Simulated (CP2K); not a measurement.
# TlCl (SMILES [Cl][Tl]): GFN1-xTB

What is the vertical singlet–triplet gap of TlCl at GFN1-xTB? 

Program for the calculation: CP2K 2026.2.

3 further runs of the same task are left out: 1 that didn't finish, 2 set aside as unsound or not needed.

**Experimental background.**

Thallium monochloride, TlCl, as a free molecule

Gaseous TlCl is a closed-shell diatomic in which thallium(I) keeps its 6s pair and is bound to chlorine by a largely ionic bond. In the $X\,^1\Sigma^+$ ground state, compiled spectroscopic constants give an equilibrium bond length $r_e = 2.485$ Å, a rotational constant $B_e = 0.0914\ \mathrm{cm^{-1}}$ and a harmonic frequency $\omega_e = 283.7\ \mathrm{cm^{-1}}$ [1]. The length and the rotational constant are consistent with each other for $^{205}\mathrm{Tl}^{35}\mathrm{Cl}$.

The polarity of the bond shows in the dipole moment, compiled as $4.44 \pm 0.09$ D [7]; this is an older value, and later measurements give about 4.54 D. It shows also in the $^{35}\mathrm{Cl}$ quadrupole coupling, $eQq/h = -15.8$ MHz from microwave hyperfine structure [6], far smaller in magnitude than in covalent $\mathrm{Cl_2}$. Another compilation gives the same magnitude without regard to sign [5].

For the strength of the bond, reference works give $D_0 = 369\ \mathrm{kJ\,mol^{-1}}$ for $^{205}\mathrm{Tl}^{35}\mathrm{Cl}$ [2], a dissociation energy of $364\ \mathrm{kJ\,mol^{-1}}$ [4], and a rounded 3.8 eV [3], which is compatible with both. Spin-orbit coupling is decisive here: it lowers the free thallium atom by roughly 0.6 eV relative to its multiplet average, so a calculation without it overestimates the dissociation energy by an amount of that order.

In the ultraviolet, the molecule has an absorption maximum at 251.9 nm [3], which is a band position and not an adiabatic excitation energy.

Sources

[1] a printed reference work, on spectroscopic constants of diatomic molecules
[2] a printed reference work, on Group 13 diatomic hydrides and halides
[3] a printed reference work, on molecular absorption spectrometry of diatomic metal halides
[4] a printed reference work, on melting points, boiling points and bond dissociation energies
[5] a printed reference work, on nuclear quadrupole coupling in diatomic halides
[6] a printed reference work, on nuclear quadrupole coupling constants and chemical bonding
[7] a printed reference work, on gas-phase electric dipole moments of inorganic molecules

This is context; the session makes no direct comparison.

**1. The system as given**

TlCl: 2 atoms, total charge 0, spin state singlet. As SMILES, `[Cl][Tl]`. Geometry: the measured bond length.

Bond lengths: Cl1–Tl2 2.485 Å.

**2. The energy at GFN1-xTB**

qs.inp

```
&force_eval
  method QS
  &dft
    &qs
      method XTB
      eps_default 1.0E-10
      &xtb
        gfn_type 1
        check_atomic_charges F
      &end xtb
    &end qs
    # isolated system
    &poisson
      periodic NONE
      poisson_solver ANALYTIC
    &end poisson
    # self-consistent field
    &scf
      scf_guess ATOMIC
      eps_scf 1.0E-06
      max_scf 50
      &ot
        minimizer DIIS
        preconditioner FULL_ALL
      &end ot
      &outer_scf
        eps_scf 1.0E-06
        max_scf 8
      &end outer_scf
    &end scf
    &print
      &moments
        periodic F
        reference COM
        max_moment 1
      &end moments
      &mo_cubes
        nlumo 5
        nhomo -1
        write_cube F
      &end mo_cubes
      &hirshfeld OFF
      &end hirshfeld
    &end print
  &end dft
  # structure
  &subsys
    &cell
      abc 16 16 18.5
      periodic NONE
    &end cell
    &coord
      UNIT bohr
      Cl     0.0000000     0.0000000     0.0000000
      Tl     0.0000000     0.0000000     4.6956406
    &end coord
    &topology
      &center_coordinates
      &end center_coordinates
    &end topology
  &end subsys
&end force_eval

&global
  project qs
  run_type ENERGY
  print_level MEDIUM
&end global
```

The run is started by

```
$ OMP_NUM_THREADS=1 cp2k.psmp qs.inp > qs.out
```

Output:

```text
CP2K| version string:                                       CP2K version 2026.2
[...]
 GLOBAL| Method name                                                        CP2K
[...]
 GLOBAL| Run type                                                         ENERGY
[...]
                             - Atoms:                                          2
[...]
                             - Spherical basis functions:                     13
[...]
 Number of electrons:                                                         10
[...]
     1 OT DIIS     0.15E+00    0.0     0.04341357        -5.5109343679 -5.51E+00
[...]
     7 OT DIIS     0.15E+00    0.0     0.00000085        -5.5215730009 -1.61E-10
  *** SCF run converged in     7 steps ***
[...]
 TB_DIPOLE| Moment [Debye]          0.00000000       0.00000000       6.79511642
 TB_DIPOLE| Derivative [a.u.]       0.00000000       0.00000000       0.00000000
[...]
 ENERGY| Total FORCE_EVAL ( QS ) energy [hartree]             -5.521573000921833
[...]
```

It took 0.4 s on 1 thread of Arm Neoverse V1, shared host.

**3. The triplet, same level**

job.inp

```
&GLOBAL
  PROJECT job
  RUN_TYPE ENERGY
  PRINT_LEVEL MEDIUM
&END GLOBAL
&FORCE_EVAL
  METHOD Quickstep
  &DFT
    MULTIPLICITY 3
    LSD T
    &QS
      METHOD XTB
      EPS_DEFAULT 1.0E-10
      &XTB
        GFN_TYPE 1
        CHECK_ATOMIC_CHARGES F
      &END XTB
    &END QS
    ! no periodic images
    &POISSON
      PERIODIC NONE
      POISSON_SOLVER ANALYTIC
    &END POISSON
    &SCF
      SCF_GUESS ATOMIC
      EPS_SCF 1.0E-06
      MAX_SCF 50
      &OT
        MINIMIZER DIIS
        PRECONDITIONER FULL_ALL
      &END OT
      &OUTER_SCF
        EPS_SCF 1.0E-06
        MAX_SCF 8
      &END OUTER_SCF
    &END SCF
    &PRINT
      &MOMENTS
        PERIODIC F
        REFERENCE COM
        MAX_MOMENT 1
      &END MOMENTS
      &MO_CUBES
        NLUMO 5
        NHOMO -1
        WRITE_CUBE F
      &END MO_CUBES
      &HIRSHFELD OFF
      &END HIRSHFELD
    &END PRINT
  &END DFT
  ! atoms, cell and kinds
  &SUBSYS
    &CELL
      ABC 16 16 18.5
      PERIODIC NONE
    &END CELL
    &COORD
      UNIT bohr
      Cl     0.0000000     0.0000000     0.0000000
      Tl     0.0000000     0.0000000     4.6956406
    &END COORD
    &TOPOLOGY
      &CENTER_COORDINATES
      &END CENTER_COORDINATES
    &END TOPOLOGY
  &END SUBSYS
&END FORCE_EVAL
```

The run is started by

```
$ OMP_NUM_THREADS=1 cp2k.psmp -i job.inp > job.out 2>&1
```

Output:

```text
CP2K| version string:                                       CP2K version 2026.2
[...]
 GLOBAL| Method name                                                        CP2K
[...]
 GLOBAL| Run type                                                         ENERGY
[...]
                             - Atoms:                                          2
[...]
                             - Spherical basis functions:                     13
[...]
 Number of electrons:                                                          6
[...]
     1 OT DIIS     0.15E+00    0.0     0.09755935        -5.2402028035 -5.24E+00
[...]
    12 OT DIIS     0.15E+00    0.0     0.00000005        -5.3006415869 -2.62E-11
  *** SCF run converged in    12 steps ***
[...]
 TB_DIPOLE| Moment [Debye]          0.00000000       0.00000000       0.69093964
 TB_DIPOLE| Derivative [a.u.]       0.00000000       0.00000000       0.00000000
[...]
 ENERGY| Total FORCE_EVAL ( QS ) energy [hartree]             -5.300641586895114
[...]
```

Run time: 0.5 s. Hardware: 1 thread of Arm Neoverse V1, shared host.

**4. What came out**

At GFN1-xTB:

| quantity | value |
| --- | --- |
| singlet: total energy | -5.52157 Eh |
| singlet: dipole moment (from atomic charges alone) | 6.80 D |
| singlet: HOMO energy | -10.83 eV |
| singlet: dispersion energy | -1.07 kJ/mol |
| triplet: total energy | -5.30064 Eh |
| triplet: dipole moment (from atomic charges alone) | 0.69 D |
| triplet: HOMO energy (highest over α and β) | -5.31 eV |
| triplet: dispersion energy | -1.07 kJ/mol |
| vertical energy of the triplet above the singlet | 6.012 eV |

What this shows: The method runs without spin polarisation, so open shells lack the exchange term that lowers high spin: such gaps come out too high and can have the wrong sign. At this shape the triplet lies 6.01 eV (139 kcal/mol) above the singlet. The dipole (singlet) comes from point charges on the atoms alone, without atomic dipoles, so it is partial. The dipole (triplet) comes from point charges on the atoms alone, without atomic dipoles, so it is partial.
